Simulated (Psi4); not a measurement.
**H2Se (hydrogen selenide) at MP2/pcseg-2 (density fitting with def2-universal-jkfit, density fitting for correlation, sweep point 3)**

What is the vertical ionisation energy of H2Se (hydrogen selenide) at MP2/pcseg-2 (density fitting with def2-universal-jkfit, density fitting for correlation, sweep point 3)? 

The calculation is run with Psi4 1.11.

2 further runs of the same task are left out: 2 that didn't finish.

**Experimental background.**

All values here are for gaseous H₂Se and are taken from reference works.

Infrared spectroscopy gives the three fundamentals of the ground state, X ¹A₁: the symmetric stretch ν₁ at 2344.5 cm⁻¹, the bend ν₂ at 1034.2 cm⁻¹ and the antisymmetric stretch ν₃ at 2357.8 cm⁻¹ [1]. The two stretches are thus only 13.3 cm⁻¹ apart. These are observed transitions, not harmonic wavenumbers. Anharmonicity places the stretches roughly 90 cm⁻¹, and the bend roughly 20 cm⁻¹, below the harmonic values that a static calculation yields.

Infrared and microwave spectroscopy together give the ground-state rotational constants A₀ = 8.1703 cm⁻¹, B₀ = 7.7272 cm⁻¹ and C₀ = 3.9013 cm⁻¹ [1]. They are averaged over the zero-point vibration, which makes C₀ slightly smaller than the constant of the equilibrium geometry. The same techniques give a ground-state H–Se–H angle of 91° [1].

Other compiled structural data agree closely with this angle, at 91.0° [3] and 90.6° [5]. The Se–H bond length is listed as 1.46 Å [3] and as 1.47 Å [4]; the longer figure is an old one, and the usual length is 1.46 Å. The compiled angles and lengths describe the geometry well enough for a general check, but they are not a fine test of a calculated structure.

Ultraviolet absorption shows a diffuse A–X band with its maximum at 1970 Å [1], or about 6.3 eV. This is the position of greatest absorption, not the origin of the electronic transition. Rydberg series in the ultraviolet converge to a first ionisation potential of 9.881 eV [1]. Another compiled value for the first ionisation energy is 9.892 ± 0.005 eV [2], higher by 0.011 eV, or about twice the quoted uncertainty.

For the electric dipole moment, a compiled value of 0.4 D [3] is old and coarse. It is well below the usual value of about 0.63 D and is a poor reference for a calculated moment.

Sources

[1] a printed reference work, on molecular constants of electronic states of triatomic hydrides
[2] a printed reference work, on ionisation energies of gas-phase atoms and small molecules
[3] a printed reference work, on dipole moments and bond data of small molecules
[4] a printed reference work, on XH stretching frequencies of simple hydrides
[5] a printed reference work, on bond lengths and angles of gas-phase molecules

The runs below aren't set against these values.

### Step 1. Starting point

The species is H2Se (3 atoms), meant as a singlet with charge 0. As SMILES, `[SeH2]`. The shape is that of a PBE0-D4/def2-TZVP optimisation.

Bond lengths: Se1–H2 1.467 Å, Se1–H3 1.467 Å. Angles: H2–Se1–H3 91.2°.

### Step 2. The energy at MP2/pcseg-2 (density fitting with def2-universal-jkfit, density fitting for correlation, sweep point 3)

Contents of input.in:

```
memory 1.6 GB

molecule geom {
  Se     1.05949385    -0.51910777     0.52948236
  H      0.08585026     2.06335416     0.27189379
  H     -1.14534411    -1.54426529    -0.80135726
  units bohr
  symmetry c1
}

set globals {
  basis           pcseg-2
  puream          true
  scf_type        df
  num_frozen_docc 9
  df_basis_scf    def2-universal-jkfit
}

E, wfn = energy("mp2", return_wfn=True)
```

On the command line:

```
$ psi4 input.in input.out -n 1
```

input.out:

```text
[...]
  Running in c1 symmetry.
[...]
  Nuclear repulsion =   24.784445213580923
[...]
  Multiplicity = 1
[...]
  Nalpha       = 18
  Nbeta        = 18
[...]
    Number of basis functions: 71
[...]
   @DF-RHF iter   1: -2400.53954515356236   -2.51786e+00   2.03236e-02 ADIIS/DIIS
[...]
   @DF-RHF iter  10: -2401.02134352756639   -7.27596e-12   4.39191e-09 DIIS
[...]
    Orbital Energies [Eh]
    ---------------------
    Doubly Occupied:
       1A   -460.720953     2A    -60.558647     3A    -54.160376
       4A    -54.159859     5A    -54.159120     6A     -8.891702
       7A     -6.627754     8A     -6.625091     9A     -6.620531
      10A     -2.620961    11A     -2.619025    12A     -2.612923
      13A     -2.609622    14A     -2.609121    15A     -0.928522
      16A     -0.553700    17A     -0.477790    18A     -0.359347
[...]
  @DF-RHF Final Energy: -2401.02134352756639
   => Energetics <=
    Nuclear Repulsion Energy =             24.7844452135809235
    One-Electron Energy =               -3395.7814858239075875
    Two-Electron Energy =                 969.9756970827601208
    Total Energy =                      -2401.0213435275663869
[...]
 Multipole Moments:
 ------------------------------------------------------------------------------------
     Multipole            Electronic (a.u.)      Nuclear  (a.u.)        Total (a.u.)
 ------------------------------------------------------------------------------------
 L = 1.  Multiply by 2.5417464519 to convert [e a0] to [Debye]
 Dipole X            :          1.6665320           -1.9780759           -0.3115439
 Dipole Y            :         -0.7343348            0.8716104            0.1372756
 Dipole Z            :          0.0000000           -0.0000000            0.0000000
 Magnitude           :                                                    0.3404470
[...]
```

Run time: 3.6 s. Hardware: 1 thread of Intel Xeon at 2.70GHz, shared host; peak memory 0.26 GiB.

### Step 3. The doublet cation at the same level

Contents of calc.dat:

```
memory 1.6 GB

molecule {
  1 2
  Se     1.05949385    -0.51910777     0.52948236
  H      0.08585026     2.06335416     0.27189379
  H     -1.14534411    -1.54426529    -0.80135726
  units au
  symmetry c1
}

set globals {
  reference       uhf
  puream          true
  scf_type        df
  num_frozen_docc 9
  maxiter         100
  df_basis_scf    def2-universal-jkfit
}

e_tot, wfn = energy("mp2/pcseg-2", return_wfn=True)
```

On the command line:

```
$ psi4 -n 1 calc.dat calc.out
```

calc.out:

```text
[...]
  Running in c1 symmetry.
[...]
  Nuclear repulsion =   24.784445213580923
[...]
  Multiplicity = 2
[...]
  Nalpha       = 18
  Nbeta        = 17
[...]
    Number of basis functions: 71
[...]
   @DF-UHF iter   1: -2400.37705468692911   -2.35537e+00   1.82590e-02 ADIIS/DIIS
[...]
   @DF-UHF iter  12: -2400.69999803243718   -1.04592e-11   6.88386e-09 DIIS
[...]
   @S^2 Observed:                7.634843037E-01
[...]
    Orbital Energies [Eh]
    ---------------------
    Alpha Occupied:
       1A   -461.081709     2A    -60.916459     3A    -54.522287
       4A    -54.516947     5A    -54.516242     6A     -9.251740
       7A     -6.994674     8A     -6.981081     9A     -6.977789
      10A     -2.977519    11A     -2.975848    12A     -2.972221
      13A     -2.968865    14A     -2.966270    15A     -1.286819
      16A     -0.858772    17A     -0.792415    18A     -0.745405
    Alpha Virtual:
      19A     -0.136151    20A     -0.123960    21A      0.000608
      22A      0.007604    23A      0.055127    24A      0.075308
      25A      0.125268    26A      0.131433    27A      0.133368
[...]
  @DF-UHF Final Energy: -2400.69999803243718
   => Energetics <=
    Nuclear Repulsion Energy =             24.7844452135809235
    One-Electron Energy =               -3383.3085526974637105
    Two-Electron Energy =                 957.8241094514454517
    Total Energy =                      -2400.6999980324371791
  UHF NO Occupations:
  HONO-2 :   16  A 1.9988899
  HONO-1 :   17  A 1.9949372
[...]
 Multipole Moments:
 ------------------------------------------------------------------------------------
     Multipole            Electronic (a.u.)      Nuclear  (a.u.)        Total (a.u.)
 ------------------------------------------------------------------------------------
 L = 1.  Multiply by 2.5417464519 to convert [e a0] to [Debye]
 Dipole X            :          1.4055701           -1.9780759           -0.5725058
 Dipole Y            :         -0.6193439            0.8716104            0.2522666
 Dipole Z            :          0.0000000           -0.0000000            0.0000000
 Magnitude           :                                                    0.6256207
[...]
```

Wall time 3.6 s (1 thread of Intel Xeon at 2.70GHz, shared host); peak memory 0.26 GiB.

### Step 4. Outcome

At MP2/pcseg-2 (density fitting with def2-universal-jkfit, density fitting for correlation, sweep point 3), 9 core orbitals frozen:

```
                                                                  quantity           value
                                                singlet H2Se: total energy  -2401.25425 Eh
                         singlet H2Se: HOMO energy (Hartree–Fock orbitals)        -9.78 eV
                         singlet H2Se: LUMO energy (Hartree–Fock orbitals)         2.78 eV
                       singlet H2Se: HOMO–LUMO gap (Hartree–Fock orbitals)        12.56 eV
                 singlet H2Se: correlation energy (9 core orbitals frozen)      -232.9 mEh
                                              doublet cation: total energy  -2400.89571 Eh
doublet cation: HOMO energy (Hartree–Fock orbitals) (highest over α and β)       -20.28 eV
 doublet cation: LUMO energy (Hartree–Fock orbitals) (lowest over α and β)        -7.86 eV
               doublet cation: correlation energy (9 core orbitals frozen)      -195.7 mEh
                         doublet cation: ⟨S²⟩ of the reference determinant           0.763
                        vertical ionisation energy (to the doublet cation)        9.756 eV
```

Removing an electron at fixed nuclei costs 9.76 eV (225 kcal/mol).
